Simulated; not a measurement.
# PbS (Fm-3m): optical spectrum in Python

Computed with an electronic-structure code through its Python package. Level of theory: DFT PBEsol, plane waves, PAW.

**1. The structure**

The structure is cubic, space group Fm-3m (No. 225). The conventional cell has a = 5.931 Å, b = 5.931 Å, c = 5.931 Å, α = 90.00°, β = 90.00°, γ = 90.00°. Around Pb (site symmetry m-3m) lie 6 S at 2.97 Å. S (site symmetry m-3m) is surrounded by 6 Pb at 2.97 Å.

The script reads pbs.xyz:

```xyz
2
Lattice="0.0 2.96575 2.96575 2.96575 0.0 2.96575 2.96575 2.96575 0.0" Properties=species:S:1:pos:R:3 pbc="T T T"
Pb    0.00000000    0.00000000    0.00000000
S     2.96575000    2.96575000    2.96575000
```

**2. The code**

Contents of pbs.py:

```python
"""Dielectric function of PbS against photon energy."""

import logging
import sys

import dft as az
import numpy as np

logging.basicConfig(stream=sys.stdout, format="%(levelname)s:%(name)s:%(message)s")
logger = logging.getLogger("pbs")
logger.setLevel(logging.INFO)

xtal = az.Crystal.from_extxyz("pbs.xyz")

calc = (
    xtal.calculation()
    .functional("PBEsol")
    .kpoints(5, 5, 5)
    .occupations(az.OccupationsMethod.FIXED)
    .optics(energy_step=0.05, nscf_kmesh=(8, 8, 8), broadening_width=0.2, scissors=1.0)
)
result = calc.run(threads=1, backend="cpu")
spectra = result.optics()
energy, filling = np.asarray(spectra.photon_energy_ev), spectra.band_filling
gapped = filling.kind == "insulating"
eps1 = np.asarray(filling.eps1 if gapped else filling.eps1_interband)[:3].mean(axis=0)
eps2 = np.asarray(filling.eps2 if gapped else filling.eps2_interband)[:3].mean(axis=0)
print("filling:", filling.kind, "- valid up to", round(spectra.valid_up_to_ev, 2), "eV,", spectra.n_bands, "bands")
top = min(12, spectra.valid_up_to_ev)
# mean of xx, yy and zz; between bands only where the bands are partly filled
logger.info("E (eV)    eps1      eps2")
for e in np.arange(0.5, top + 0.01, 0.5):
    logger.info(f"{e:5.1f} {np.interp(e, energy, eps1):9.3f} {np.interp(e, energy, eps2):9.3f}")
if gapped:
    print("eps_inf, bands beyond those summed included:", np.round(filling.eps_inf[:3], 3))
print("f-sum electrons:", np.round(filling.get("f_sum_n_eff"), 3))
```

**3. The run**

Run with:

```console
$ python pbs.py
```

**Question.** How long does this script take on 1 thread of Arm Neoverse V1, shared host, and how much memory does it need?

About 13 s, with a peak of 0.43 GiB.
